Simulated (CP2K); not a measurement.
# CF2 (SMILES F[C]F) at GFN1-xTB

Aim: the energy change on altering one bond length of CF2 at GFN1-xTB, from 2 runs. 

The results are computed with CP2K 2026.2.

1 further run of the same task is left out (set aside as unsound or not needed).

**Experimental background.**

Difluorocarbene is a bent triatomic molecule with a singlet ground state, X ¹A₁. The values below are for the gas and come from reference works.

The rotational constants of the ground vibrational level are A₀ = 2.947 cm⁻¹, B₀ = 0.417 cm⁻¹ and C₀ = 0.365 cm⁻¹ [6], which make the molecule a nearly prolate asymmetric top. The F–C–F angle is 104.9° in the r₀ structure [6], an effective geometry that includes zero-point motion. The electric dipole moment is given as 0.47 D [4] and 0.46 D [5].

The enthalpy of formation from the elements, derived from a photoionization onset, is −199.7 ± 5.6 kJ/mol at 0 K and −199.2 ± 5.6 kJ/mol at 298 K [1]. Another compiled value at 298 K is −194.1 ± 9.2 kJ/mol [3], which agrees within the uncertainties. An old value for 0 K, −43.6 ± 1.5 kcal/mol [2], or about −180 kJ/mol, is less negative than later work indicates, and its stated uncertainty should not be relied on. In a comparison made through atomization energies, the zero-point energy of CF₂, roughly 18 kJ/mol, has to be subtracted from the static binding energy; it is larger than any of these uncertainties.

The electron affinity is listed as 0.165 ± 0.01 eV [8]. This is an older value, and later work gives about 0.18 eV.

In fluorocarbon plasmas, CF₂ has been detected by laser-induced fluorescence with excitation at 226 nm in the A ¹B₁ ← X ¹A₁ system [7]. That wavelength pumps a high vibronic band. It is neither the absorption maximum nor the band origin, which lies near 270 nm, and so is not a vertical or adiabatic excitation energy.

Sources

[1] a printed reference work, on dissociative photoionization thermochemistry of fluorinated ethenes
[2] a printed reference work, on enthalpies of formation of small gas molecules
[3] a printed reference work, on heats of formation of free radicals
[4] a printed reference work, on electric dipole moments of small molecules
[5] a printed reference work, on gas-phase electric dipole moments of small molecules
[6] a printed reference work, on rotational constants and geometry of small molecules
[7] a printed reference work, on laser-induced fluorescence detection of plasma species
[8] a printed reference work, on electron affinities of molecules and radicals

The runs below aren't set against these values.

## Step 1: The molecule

CF2: 3 atoms, total charge 0, spin state singlet. SMILES: `F[C]F`. The shape is that of a PBE0-D4/def2-TZVP optimisation.

Bond lengths: F1–C2 1.296 Å, C2–F3 1.296 Å. Angles: F1–C2–F3 104.7°.

## Step 2: A single-point energy at GFN1-xTB

The input, molecule.inp:

```
&GLOBAL
    PROJECT molecule
    RUN_TYPE ENERGY
    PRINT_LEVEL MEDIUM
&END GLOBAL
&FORCE_EVAL
    METHOD QS
    &DFT
        &QS
            METHOD XTB
            EPS_DEFAULT 1.0E-10
            &XTB
                GFN_TYPE 1
                CHECK_ATOMIC_CHARGES F
            &END XTB
        &END QS
        &POISSON
            PERIODIC NONE
            POISSON_SOLVER ANALYTIC
        &END POISSON
        ! self-consistent field
        &SCF
            SCF_GUESS ATOMIC
            EPS_SCF 1.0E-07
            MAX_SCF 100
            ADDED_MOS 4
            &DIAGONALIZATION
                ALGORITHM STANDARD
            &END DIAGONALIZATION
            &MIXING
                METHOD BROYDEN_MIXING
                ALPHA 0.3
                NBUFFER 8
            &END MIXING
        &END SCF
        ! extra output
        &PRINT
            &MOMENTS
                PERIODIC F
                REFERENCE COM
                MAX_MOMENT 1
            &END MOMENTS
            &MO ON
                ENERGIES T
                OCCUPATION_NUMBERS T
                NDIGITS 6
                &EACH
                    QS_SCF 0
                &END EACH
                ADD_LAST NUMERIC
            &END MO
            &HIRSHFELD OFF
            &END HIRSHFELD
        &END PRINT
    &END DFT
    ! atoms, cell and kinds
    &SUBSYS
        &CELL
            ABC 11.1 11.6 10.7
            PERIODIC NONE
        &END CELL
        &COORD
            F      6.024460     6.612150     5.719175
            C      6.090490     5.322220     5.612725
            F      5.009510     4.987850     4.980825
        &END COORD
    &END SUBSYS
&END FORCE_EVAL
```

Launch:

```sh
$ OMP_NUM_THREADS=1 cp2k.psmp molecule.inp > molecule.out
```

Output:

```text
CP2K| version string:                                       CP2K version 2026.2
[...]
 GLOBAL| Method name                                                        CP2K
[...]
 GLOBAL| Run type                                                         ENERGY
[...]
 *** WARNING in qs_environment.F:2210 :: More added MOs requested than     ***
 *** available. The full set of unoccupied MOs will be used. Use           ***
 *** 'ADDED_MOS -1' to always use all available MOs and to get rid of this ***
[...]
                             - Atoms:                                          3
[...]
                             - Spherical basis functions:                     12
[...]
 Number of electrons:                                                         18
[...]
     1 NoMix/Diag. 0.30E+00    0.0     0.66745752       -12.2249481145 -1.22E+01
[...]
    14 Broy./Diag. 0.30E+00    0.0     0.00000001       -12.2944993521 -1.28E-08
  *** SCF run converged in    14 steps ***
[...]
 TB_DIPOLE| Moment [Debye]          0.98064655      -0.81695320       0.44923949
 TB_DIPOLE| Derivative [a.u.]       0.00000000       0.00000000       0.00000000
[...]
 ENERGY| Total FORCE_EVAL ( QS ) energy [hartree]            -12.294499352119516
[...]
```

Wall time 0.26 s (1 thread of Arm Neoverse V2, shared host).

## Step 3: The distorted shape, same level

The input, molecule.inp:

```
&GLOBAL
 PROJECT molecule
 RUN_TYPE ENERGY
 PRINT_LEVEL MEDIUM
&END
&FORCE_EVAL
 METHOD Quickstep
 &DFT
  CHARGE 0
  MULTIPLICITY 1
  &QS
   METHOD XTB
   EPS_DEFAULT 1.0E-10
   &XTB
    GFN_TYPE 1
    CHECK_ATOMIC_CHARGES F
   &END
  &END
  &POISSON
   PERIODIC NONE
   POISSON_SOLVER ANALYTIC
  &END
  &SCF
   SCF_GUESS ATOMIC
   EPS_SCF 1.0E-07
   MAX_SCF 100
   ADDED_MOS 4
   &DIAGONALIZATION
    ALGORITHM STANDARD
   &END
   &MIXING
    METHOD BROYDEN_MIXING
    ALPHA 0.3
    NBUFFER 8
   &END
  &END
  # extra output
  &PRINT
   &MOMENTS
    PERIODIC F
    REFERENCE COM
    MAX_MOMENT 1
   &END
   &MO ON
    ENERGIES T
    OCCUPATION_NUMBERS T
    NDIGITS 6
    &EACH
     QS_SCF 0
    &END
    ADD_LAST NUMERIC
   &END
   &HIRSHFELD OFF
   &END
  &END
 &END
 # structure
 &SUBSYS
  &CELL
   ABC [angstrom] 11.6 11.8 11.1
   PERIODIC NONE
  &END
  &COORD
   F      6.544704     6.795742     6.077150
   C      6.610734     5.505812     5.970700
   F      4.989266     5.004258     5.022850
  &END
 &END
&END
```

Launch:

```sh
$ OMP_NUM_THREADS=1 cp2k.psmp molecule.inp > molecule.out
```

Output:

```text
CP2K| version string:                                       CP2K version 2026.2
[...]
 GLOBAL| Method name                                                        CP2K
[...]
 GLOBAL| Run type                                                         ENERGY
[...]
 *** WARNING in qs_environment.F:2210 :: More added MOs requested than     ***
 *** available. The full set of unoccupied MOs will be used. Use           ***
 *** 'ADDED_MOS -1' to always use all available MOs and to get rid of this ***
[...]
                             - Atoms:                                          3
[...]
                             - Spherical basis functions:                     12
[...]
 Number of electrons:                                                         18
[...]
     1 NoMix/Diag. 0.30E+00    0.0     1.95677853       -11.9933279084 -1.20E+01
[...]
    24 Broy./Diag. 0.30E+00    0.0     0.00000010       -12.1910067622 -2.75E-09
  *** SCF run converged in    24 steps ***
[...]
 TB_DIPOLE| Moment [Debye]          2.69520626       0.37350655       1.52457857
 TB_DIPOLE| Derivative [a.u.]       0.00000000       0.00000000       0.00000000
[...]
 ENERGY| Total FORCE_EVAL ( QS ) energy [hartree]            -12.191006762193849
[...]
```

It took 0.28 s on 1 thread of Arm Neoverse V2, shared host.

## Step 4: Summary of results

At GFN1-xTB:

| quantity | value |
| --- | --- |
| first shape: total energy | -12.29450 Eh |
| first shape: dipole moment (from atomic charges alone) | 1.35 D |
| first shape: HOMO energy | -12.35 eV |
| first shape: LUMO energy | -9.33 eV |
| first shape: HOMO–LUMO gap | 3.03 eV |
| first shape: dispersion energy | -0.67 kJ/mol |
| distorted shape: total energy | -12.19101 Eh |
| distorted shape: dipole moment (from atomic charges alone) | 3.12 D |
| distorted shape: HOMO energy | -13.39 eV |
| distorted shape: LUMO energy | -11.51 eV |
| distorted shape: HOMO–LUMO gap | 1.88 eV |
| distorted shape: dispersion energy | -0.80 kJ/mol |
| energy change with the C2–F3 bond stretched from 1.296 to 1.944 Å | 2.816 eV |

One bond (distorted shape) is far stretched, which a spin-restricted single reference describes badly. With the C2–F3 bond stretched from 1.296 to 1.944 Å the energy rises by 2.82 eV (65 kcal/mol). The first shape isn't relaxed at this level, so the change isn't measured from a minimum. A restricted reference can't describe the breaking bond well at this length. The dipole (first shape) comes from point charges on the atoms alone, without atomic dipoles, so it is partial. The dipole (distorted shape) comes from point charges on the atoms alone, without atomic dipoles, so it is partial.
